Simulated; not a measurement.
# SiF₂: geometry and frequencies at several levels

The task, for SiF₂: geometry and frequencies at several levels.

Program: an electronic-structure code. Level of theory: the levels named in each step. These are calculated values, not measurements.

**Experimental background.**

The species is the free difluorosilylene molecule, with a singlet ground state, X ¹A₁. All values are taken from reference works.

Geometry offers the most direct comparison. Microwave spectroscopy gives an equilibrium Si–F distance of 1.590 Å and an equilibrium F–Si–F angle of 100.8° [5], which correspond to the minimum of a calculated potential surface. The effective r₀ angle is 101.0° [4]. The rotational constants A₀ = 1.021, B₀ = 0.294 and C₀ = 0.228 cm⁻¹ [4] belong to the ground vibrational level, so constants computed from a static geometry differ from them by vibrational averaging.

For the gas, the symmetric stretch is given as 853 cm⁻¹ and the bend as 344 cm⁻¹ [3]. A second compilation puts the bend at 345 cm⁻¹, listed with matrix data but possibly from gas-phase work, and the symmetric and antisymmetric stretches of the matrix-isolated molecule at 851.5 and 864.6 cm⁻¹ [2]. These are observed fundamentals. Harmonic frequencies should lie above them, by roughly 10 cm⁻¹ for the stretches and less for the bend. The matrix values also contain a shift due to the host, which a calculation on the free molecule leaves out.

The electric dipole moment of the singlet is 1.23 ± 0.02 D [1].

Two excited states have r₀ structures from electronic spectroscopy. The triplet ³B₁ has a bond length of 1.586 Å and an angle of 113.1°, and the singlet ¹B₁ has 1.601 Å and 115.9° [3]. The origin T₀₀ of the triplet lies 26319.478 cm⁻¹ above the ground state [3]. It connects the lowest vibrational levels of the two states, so its counterpart is the adiabatic energy difference corrected for the change in zero-point energy, not the vertical excitation energy. The singlet A ¹B₁ is excited from the ground state at 225 nm in laser-induced fluorescence on fluorine-containing plasmas [6]. That wavelength marks a vibronic transition and is likewise no measure of the vertical energy.

The enthalpy of formation is much less settled. The values for the gas are −638 ± 6 kJ/mol at 298 K [9], −619 ± 17 kJ/mol from tensimetric work [7], −587.85 kJ/mol [8] and −582 kJ/mol from transpiration measurements [7]. The first two agree within their uncertainties. The last two are older values and carry less weight. With 56 kJ/mol between the extremes, the set can expose a gross error in a computed enthalpy but cannot rank good methods.

The first ionisation energy of 11.29 ± 0.1 eV, from retarding-potential-difference electron impact [10], is an old threshold. Later values are lower, near 10.8 eV, and it is a poor target for calculation.

Sources

[1] a printed reference work, on gas-phase electric dipole moments of inorganic molecules
[2] a printed reference work, on vibrational frequencies of triatomic metal halides
[3] a printed reference work, on spectroscopy of triatomic heavy carbene analogs
[4] a printed reference work, on rotational constants and geometry of small molecules
[5] a printed reference work, on gas-phase molecular structures of inorganic molecules
[6] a printed reference work, on laser-induced fluorescence detection of plasma species
[7] a printed reference work, on structures and heats of formation of silylenes
[8] a printed reference work, on thermochemical and exergy tables of inorganic chemicals
[9] a printed reference work, on enthalpies of formation of free radicals
[10] a printed reference work, on ionization and appearance potentials of silicon compounds

The values used for the comparison:

From a printed reference work, data compilation, for the gas of F2Si: rotational constant 1.021 cm⁻¹; dipole moment 1.23 D.

The runs below are set against these values where they give the same quantity.

### 1 The structure to begin with

Bond lengths: F1–Si2 1.617 Å, Si2–F3 1.616 Å. Angles: F1–Si2–F3 92.6°.

Coordinates:

```xyz
3

F    -1.1701   -0.4707   -0.0018
Si    0.0023    0.6423   -0.0036
F     1.1668   -0.4788    0.0071
```

### 2 A rough first relaxation, PBE-D4/def2-SVP

This run stands in another session on the same molecule. It ended at:

```xyz
3

F    -1.2675   -0.4480   -0.0023
Si    0.0021    0.5977   -0.0033
F     1.2644   -0.4568    0.0073
```

### 3 Relaxation, HF/STO-3G

The input, input.yaml:

```yaml
crystal:
  periodic: [false, false, false]
  atoms:
    - { symbol: F, position_ang: [-1.26751722, -0.44804597, -0.00230415] }
    - { symbol: Si, position_ang: [0.00210241, 0.59767309, -0.00331292] }
    - { symbol: F, position_ang: [1.26439481, -0.45682712, 0.00731707] }
basis:
  gaussian: { orbitals: STO-3G }
hamiltonian:
  xc: hf
relax:
  f_tol: 0.002
  max_steps: 150
```

The run is started by

```
$ dft run input.yaml --threads 2 --pin off --max-ram 5120MiB --backend cpu --events-out ev --progress --plain --runs-dir out
```

The program printed, shortened:

```text
Warning: RAYON_NUM_THREADS=2 ignored (pool sized by the plan → 2); use --threads N
[...]
Functional definition: HF
[...]
264 factors; integrals over basis functions are off by at most 3.1e-6 eV
[...]
mean field -13107.19872478 eV, -481.6806687572 hartree, gradient 3.3e-5 eV, S^2 0.000000; 0 other end points of the search recorded, 0 dependent functions left out
[...]
reference -13107.19872478 eV, -481.6806687572 hartree; 16, 16 occupied and 3, 3 virtual orbitals, 264 factors
relax step   1: F+E_penalty+E_count = -13107.19872478 eV  Δ(F+E_penalty+E_count) = +0.000e0 eV  max|allowed force component| = 1.944e0 eV/Å  Δτ_max = 0.0000 Å  (28 SCF iters, accepted)
[...]
relax step   5: F+E_penalty+E_count = -13107.37856533 eV  Δ(F+E_penalty+E_count) = -1.174e-6 eV  max|allowed force component| = 3.101e-3 eV/Å  Δτ_max = 0.0002 Å  (24 SCF iters, accepted)
[...]
relax step   6: F+E_penalty+E_count = -13107.37856544 eV  Δ(F+E_penalty+E_count) = -1.060e-7 eV  max|allowed force component| = 1.566e-6 eV/Å  Δτ_max = 0.0000 Å  (24 SCF iters, accepted)
265 factors; integrals over basis functions are off by at most 3.3e-6 eV
[...]
mean field -13107.37856544 eV, -481.6872777795 hartree, gradient 9.0e-6 eV, S^2 0.000000; 1 other end points of the search recorded, 0 dependent functions left out
[...]
reference -13107.37856544 eV, -481.6872777795 hartree; 16, 16 occupied and 3, 3 virtual orbitals, 265 factors
Total energy: -13107.37856544 eV, -481.6872777795 hartree
Atom 0 at    -1.166270    -0.465242    -0.001826 Å, force    -0.000001    -0.000001    -0.000000 eV/Å
Atom 1 at     0.002220     0.631363    -0.003500 Å, force     0.000000     0.000002    -0.000000 eV/Å
Atom 2 at     1.163030    -0.473321     0.007025 Å, force     0.000001    -0.000001     0.000000 eV/Å
Dipole moment:     0.000919     0.263365    -0.001459 e Å
```

Wall time 0.88 s (2 threads of AMD EPYC 7R13 (Zen 3), shared host); peak memory 0.089 GiB.

Step by step:

```csv
step,E - E(step 1) (eV),largest force component (eV/Å)
1,0.0000,1.9437
2,-0.1562,1.0118
3,-0.1796,0.0846
4,-0.1798,0.0080
5,-0.1798,0.0031
6,-0.1798,0.0000
```

Step 1 is the start.

Before: Bond lengths: F1–Si2 1.645 Å, Si2–F3 1.645 Å. Angles: F1–Si2–F3 100.6°.

After: Bond lengths: F1–Si2 1.602 Å, Si2–F3 1.602 Å. Angles: F1–Si2–F3 93.2°.

### 4 Frequencies, HF/STO-3G

The input, input.yaml:

```yaml
crystal:
  periodic: [false, false, false]
  atoms:
    - { symbol: F, position_ang: [-1.16626963, -0.46524219, -0.00182584] }
    - { symbol: Si, position_ang: [0.00221998, 0.6313628, -0.00349962] }
    - { symbol: F, position_ang: [1.16302965, -0.47332061, 0.00702546] }
basis:
  gaussian: { orbitals: STO-3G }
hamiltonian:
  xc: hf
phonons: {}
```

The run is started by

```
$ dft run input.yaml --threads 2 --pin off --max-ram 5120MiB --backend cpu --events-out ev --progress --plain --runs-dir out
```

The program printed, shortened:

```text
Warning: RAYON_NUM_THREADS=2 ignored (pool sized by the plan → 2); use --threads N
[...]
[... 1 set-up line as earlier in the session ...]
[...]
266 factors; integrals over basis functions are off by at most 3.2e-6 eV
[...]
mean field -13107.37857413 eV, -481.6872780991 hartree, gradient 3.2e-5 eV, S^2 0.000000; 0 other end points of the search recorded, 0 dependent functions left out
[...]
reference -13107.37857413 eV, -481.6872780991 hartree; 16, 16 occupied and 3, 3 virtual orbitals, 266 factors
[...]
266 factors; integrals over basis functions are off by at most 3.2e-6 eV
[...]
mean field -13107.37851027 eV, -481.6872757520 hartree, gradient 8.8e-7 eV, S^2 0.000000; 0 other end points of the search recorded, 0 dependent functions left out
[...]
reference -13107.37851027 eV, -481.6872757520 hartree; 16, 16 occupied and 3, 3 virtual orbitals, 266 factors
[...]
266 factors; integrals over basis functions are off by at most 3.2e-6 eV
[...]
mean field -13107.37848436 eV, -481.6872747998 hartree, gradient 8.9e-7 eV, S^2 0.000000; 0 other end points of the search recorded, 0 dependent functions left out
[...]
reference -13107.37848436 eV, -481.6872747998 hartree; 16, 16 occupied and 3, 3 virtual orbitals, 266 factors
[...]
266 factors; integrals over basis functions are off by at most 3.2e-6 eV
mean field -13107.37848384 eV, -481.6872747808 hartree, gradient 8.8e-7 eV, S^2 0.000000; 0 other end points of the search recorded, 0 dependent functions left out
[...]
reference -13107.37848384 eV, -481.6872747808 hartree; 16, 16 occupied and 3, 3 virtual orbitals, 266 factors
Total energy: -13107.37857413 eV, -481.6872780991 hartree
Atom 0 at    -1.166270    -0.465242    -0.001826 Å, force     0.000060    -0.000007     0.000000 eV/Å
Atom 1 at     0.002220     0.631363    -0.003500 Å, force     0.000000     0.000013    -0.000000 eV/Å
Atom 2 at     1.163030    -0.473321     0.007025 Å, force    -0.000060    -0.000006    -0.000000 eV/Å
Dipole moment:     0.000919     0.263365    -0.001459 e Å
Vibrations: 440.40 974.24 1003.90 cm⁻¹, zero-point energy 0.149930 eV
```

Wall time 0.78 s (2 threads of AMD EPYC 7R13 (Zen 3), shared host); peak memory 0.084 GiB.

Harmonic frequencies (cm⁻¹; negative: imaginary): 440, 974, 1004.

### 5 Relaxation, HF/6-31G*

The input, input.yaml:

```yaml
crystal:
  periodic: [false, false, false]
  atoms:
    - { symbol: F, position_ang: [-1.26751722, -0.44804597, -0.00230415] }
    - { symbol: Si, position_ang: [0.00210241, 0.59767309, -0.00331292] }
    - { symbol: F, position_ang: [1.26439481, -0.45682712, 0.00731707] }
basis:
  gaussian: { orbitals: "6-31G*" }
hamiltonian:
  xc: hf
relax:
  f_tol: 0.002
  max_steps: 150
```

The run is started by

```
$ dft run input.yaml --threads 2 --pin off --max-ram 5120MiB --backend cpu --events-out ev --progress --plain --runs-dir out
```

The program printed, shortened:

```text
Warning: RAYON_NUM_THREADS=2 ignored (pool sized by the plan → 2); use --threads N
[...]
[... 1 set-up line as earlier in the session ...]
[...]
446 factors; integrals over basis functions are off by at most 1.2e-4 eV
[...]
mean field -13275.91670804 eV, -487.8809402808 hartree, gradient 1.5e-5 eV, S^2 0.000000; 0 other end points of the search recorded, 0 dependent functions left out
[...]
reference -13275.91670804 eV, -487.8809402808 hartree; 16, 16 occupied and 33, 33 virtual orbitals, 446 factors
relax step   1: F+E_penalty+E_count = -13275.91670804 eV  Δ(F+E_penalty+E_count) = +0.000e0 eV  max|allowed force component| = 2.054e0 eV/Å  Δτ_max = 0.0000 Å  (27 SCF iters, accepted)
[...]
relax step   5: F+E_penalty+E_count = -13276.01819226 eV  Δ(F+E_penalty+E_count) = -6.569e-6 eV  max|allowed force component| = 2.903e-2 eV/Å  Δτ_max = 0.0016 Å  (17 SCF iters, accepted)
[...]
relax step   6: F+E_penalty+E_count = -13276.01820448 eV  Δ(F+E_penalty+E_count) = -1.222e-5 eV  max|allowed force component| = 7.040e-5 eV/Å  Δτ_max = 0.0007 Å  (17 SCF iters, accepted)
446 factors; integrals over basis functions are off by at most 1.4e-4 eV
mean field -13276.01820448 eV, -487.8846702062 hartree, gradient 2.4e-5 eV, S^2 0.000000; 1 other end points of the search recorded, 0 dependent functions left out
[...]
reference -13276.01820448 eV, -487.8846702062 hartree; 16, 16 occupied and 33, 33 virtual orbitals, 446 factors
Total energy: -13276.01820448 eV, -487.8846702062 hartree
Atom 0 at    -1.217586    -0.440792    -0.002156 Å, force    -0.000022    -0.000035     0.000000 eV/Å
Atom 1 at     0.002051     0.582820    -0.003231 Å, force     0.000000     0.000070    -0.000000 eV/Å
Atom 2 at     1.214516    -0.449227     0.007086 Å, force     0.000021    -0.000035     0.000000 eV/Å
Dipole moment:     0.000856     0.245337    -0.001360 e Å
```

Run time: 1.6 s. Hardware: 2 threads of AMD EPYC 7R13 (Zen 3), shared host; peak memory 0.1 GiB.

Relaxation path:

| step | energy from step 1 (eV) | largest force component (eV/Å) |
| --- | --- | --- |
| 1 | 0.0000 | 2.0536 |
| 2 | -0.0704 | 1.2768 |
| 3 | -0.1011 | 0.1037 |
| 4 | -0.1015 | 0.0334 |
| 5 | -0.1015 | 0.0290 |
| 6 | -0.1015 | 0.0001 |

Step 1 is the start.

Before: Bond lengths: F1–Si2 1.645 Å, Si2–F3 1.645 Å. Angles: F1–Si2–F3 100.6°.

After: Bond lengths: F1–Si2 1.592 Å, Si2–F3 1.592 Å. Angles: F1–Si2–F3 99.6°.

### 6 Frequencies, HF/6-31G*

The input, input.yaml:

```yaml
crystal:
  periodic: [false, false, false]
  atoms:
    - { symbol: F, position_ang: [-1.21758649, -0.44079232, -0.00215567] }
    - { symbol: Si, position_ang: [0.00205062, 0.5828196, -0.00323061] }
    - { symbol: F, position_ang: [1.21451587, -0.44922728, 0.00708628] }
basis:
  gaussian: { orbitals: "6-31G*" }
hamiltonian:
  xc: hf
phonons: {}
```

The run is started by

```
$ dft run input.yaml --threads 2 --pin off --max-ram 5120MiB --backend cpu --events-out ev --progress --plain --runs-dir out
```

The program printed, shortened:

```text
Warning: RAYON_NUM_THREADS=2 ignored (pool sized by the plan → 2); use --threads N
[...]
[... 1 set-up line as earlier in the session ...]
[...]
448 factors; integrals over basis functions are off by at most 1.3e-4 eV
[...]
mean field -13276.01819954 eV, -487.8846700249 hartree, gradient 1.2e-5 eV, S^2 0.000000; 0 other end points of the search recorded, 0 dependent functions left out
[...]
reference -13276.01819954 eV, -487.8846700249 hartree; 16, 16 occupied and 33, 33 virtual orbitals, 448 factors
[...]
448 factors; integrals over basis functions are off by at most 1.3e-4 eV
[...]
mean field -13276.01814806 eV, -487.8846681328 hartree, gradient 8.7e-7 eV, S^2 0.000000; 0 other end points of the search recorded, 0 dependent functions left out
[...]
reference -13276.01814806 eV, -487.8846681328 hartree; 16, 16 occupied and 33, 33 virtual orbitals, 448 factors
[...]
448 factors; integrals over basis functions are off by at most 1.3e-4 eV
[...]
mean field -13276.01811894 eV, -487.8846670627 hartree, gradient 1.1e-6 eV, S^2 0.000000; 0 other end points of the search recorded, 0 dependent functions left out
[...]
reference -13276.01811894 eV, -487.8846670627 hartree; 16, 16 occupied and 33, 33 virtual orbitals, 448 factors
[...]
448 factors; integrals over basis functions are off by at most 1.3e-4 eV
mean field -13276.01811811 eV, -487.8846670324 hartree, gradient 1.1e-6 eV, S^2 0.000000; 0 other end points of the search recorded, 0 dependent functions left out
[...]
reference -13276.01811811 eV, -487.8846670324 hartree; 16, 16 occupied and 33, 33 virtual orbitals, 448 factors
Total energy: -13276.01819954 eV, -487.8846700249 hartree
Atom 0 at    -1.217586    -0.440792    -0.002156 Å, force    -0.000029    -0.000046     0.000000 eV/Å
Atom 1 at     0.002051     0.582820    -0.003231 Å, force     0.000000     0.000092    -0.000001 eV/Å
Atom 2 at     1.214516    -0.449227     0.007086 Å, force     0.000028    -0.000046     0.000000 eV/Å
Dipole moment:     0.000856     0.245337    -0.001360 e Å
Vibrations: 372.56 931.72 949.02 cm⁻¹, zero-point energy 0.139687 eV
```

It took 1.8 s on 2 threads of AMD EPYC 7R13 (Zen 3), shared host; peak memory 0.099 GiB.

Harmonic frequencies (cm⁻¹; negative: imaginary): 373, 932, 949.

### 7 Relaxation, LDA/def2-SVP

The input, input.yaml:

```yaml
crystal:
  periodic: [false, false, false]
  atoms:
    - { symbol: F, position_ang: [-1.26751722, -0.44804597, -0.00230415] }
    - { symbol: Si, position_ang: [0.00210241, 0.59767309, -0.00331292] }
    - { symbol: F, position_ang: [1.26439481, -0.45682712, 0.00731707] }
basis:
  gaussian: { orbitals: def2-SVP }
hamiltonian:
  xc: lda
relax:
  f_tol: 0.002
  max_steps: 150
```

The run is started by

```
$ dft run input.yaml --threads 2 --pin off --max-ram 5120MiB --backend cpu --events-out ev --progress --plain --runs-dir out
```

The program printed, shortened:

```text
Warning: RAYON_NUM_THREADS=2 ignored (pool sized by the plan → 2); use --threads N
[...]
Functional definition: SPW92
[...]
492 factors; their error is unknown
[...]
mean field -13240.71638908 eV, -486.5873524189 hartree, gradient 1.3e-5 eV, S^2 0.000000; 0 other end points of the search recorded, 0 dependent functions left out
[...]
reference -13240.71641152 eV, -486.5873532435 hartree; 16, 16 occupied and 30, 30 virtual orbitals, 492 factors
relax step   1: F+E_penalty+E_count = -13240.71638908 eV  Δ(F+E_penalty+E_count) = +0.000e0 eV  max|allowed force component| = 7.023e-1 eV/Å  Δτ_max = 0.0000 Å  (25 SCF iters, accepted)
[...]
relax step   4: F+E_penalty+E_count = -13240.72917101 eV  Δ(F+E_penalty+E_count) = -1.120e-5 eV  max|allowed force component| = 6.422e-3 eV/Å  Δτ_max = 0.0008 Å  (18 SCF iters, accepted)
[...]
relax step   5: F+E_penalty+E_count = -13240.72917309 eV  Δ(F+E_penalty+E_count) = -2.080e-6 eV  max|allowed force component| = 2.139e-4 eV/Å  Δτ_max = 0.0004 Å  (17 SCF iters, accepted)
492 factors; their error is unknown
mean field -13240.72917309 eV, -486.5878222225 hartree, gradient 2.6e-5 eV, S^2 0.000000; 1 other end points of the search recorded, 0 dependent functions left out
[...]
reference -13240.72919569 eV, -486.5878230531 hartree; 16, 16 occupied and 30, 30 virtual orbitals, 492 factors
Total energy: -13240.72919569 eV, -486.5878230531 hartree
Atom 0 at    -1.246784    -0.446265    -0.002236 Å, force    -0.000129    -0.000107     0.000000 eV/Å
Atom 1 at     0.002089     0.593967    -0.003292 Å, force     0.000001     0.000214    -0.000001 eV/Å
Atom 2 at     1.243674    -0.454902     0.007228 Å, force     0.000129    -0.000107     0.000001 eV/Å
Dipole moment:     0.000724     0.207394    -0.001149 e Å
```

Run time: 1.5 s. Hardware: 2 threads of AMD EPYC 7R13 (Zen 3), shared host; peak memory 0.1 GiB.

Relaxation path:

```
step  E - E(step 1) (eV)  largest force component (eV/Å)
   1              0.0000                          0.7023
   2             -0.0085                          0.4289
   3             -0.0128                          0.0123
   4             -0.0128                          0.0064
   5             -0.0128                          0.0002
```

Step 1 is the start.

Before: Bond lengths: F1–Si2 1.645 Å, Si2–F3 1.645 Å. Angles: F1–Si2–F3 100.6°.

After: Bond lengths: F1–Si2 1.625 Å, Si2–F3 1.625 Å. Angles: F1–Si2–F3 100.0°.

### 8 Frequencies, LDA/def2-SVP

The input, input.yaml:

```yaml
crystal:
  periodic: [false, false, false]
  atoms:
    - { symbol: F, position_ang: [-1.24678362, -0.44626504, -0.00223566] }
    - { symbol: Si, position_ang: [0.00208949, 0.59396743, -0.00329238] }
    - { symbol: F, position_ang: [1.24367413, -0.4549024, 0.00722804] }
basis:
  gaussian: { orbitals: def2-SVP }
hamiltonian:
  xc: lda
phonons: {}
```

The run is started by

```
$ dft run input.yaml --threads 2 --pin off --max-ram 5120MiB --backend cpu --events-out ev --progress --plain --runs-dir out
```

The program printed, shortened:

```text
Warning: RAYON_NUM_THREADS=2 ignored (pool sized by the plan → 2); use --threads N
[...]
[... 1 set-up line as earlier in the session ...]
[...]
492 factors; their error is unknown
[...]
mean field -13240.72917309 eV, -486.5878222225 hartree, gradient 1.0e-5 eV, S^2 0.000000; 0 other end points of the search recorded, 0 dependent functions left out
[...]
reference -13240.72919569 eV, -486.5878230531 hartree; 16, 16 occupied and 30, 30 virtual orbitals, 492 factors
[...]
492 factors; their error is unknown
mean field -13240.72912914 eV, -486.5878206074 hartree, gradient 2.6e-6 eV, S^2 0.000000; 0 other end points of the search recorded, 0 dependent functions left out
[...]
reference -13240.72915176 eV, -486.5878214385 hartree; 16, 16 occupied and 30, 30 virtual orbitals, 492 factors
[...]
492 factors; their error is unknown
[...]
492 factors; their error is unknown
mean field -13240.72910357 eV, -486.5878196675 hartree, gradient 1.1e-6 eV, S^2 0.000000; 0 other end points of the search recorded, 0 dependent functions left out
[...]
reference -13240.72912615 eV, -486.5878204976 hartree; 16, 16 occupied and 30, 30 virtual orbitals, 492 factors
[...]
492 factors; their error is unknown
mean field -13240.72910276 eV, -486.5878196379 hartree, gradient 1.1e-6 eV, S^2 0.000000; 0 other end points of the search recorded, 0 dependent functions left out
[...]
reference -13240.72912538 eV, -486.5878204690 hartree; 16, 16 occupied and 30, 30 virtual orbitals, 492 factors
Total energy: -13240.72919569 eV, -486.5878230531 hartree
Atom 0 at    -1.246784    -0.446265    -0.002236 Å, force    -0.000130    -0.000106     0.000000 eV/Å
Atom 1 at     0.002089     0.593967    -0.003292 Å, force     0.000001     0.000213    -0.000001 eV/Å
Atom 2 at     1.243674    -0.454902     0.007228 Å, force     0.000129    -0.000107     0.000001 eV/Å
Dipole moment:     0.000724     0.207394    -0.001149 e Å
Vibrations: 319.92 860.73 889.41 cm⁻¹, zero-point energy 0.128328 eV
```

Wall time 1.2 s (2 threads of AMD EPYC 7R13 (Zen 3), shared host); peak memory 0.1 GiB.

Harmonic frequencies (cm⁻¹; negative: imaginary): 320, 861, 889.

[end of part 1 of 2]
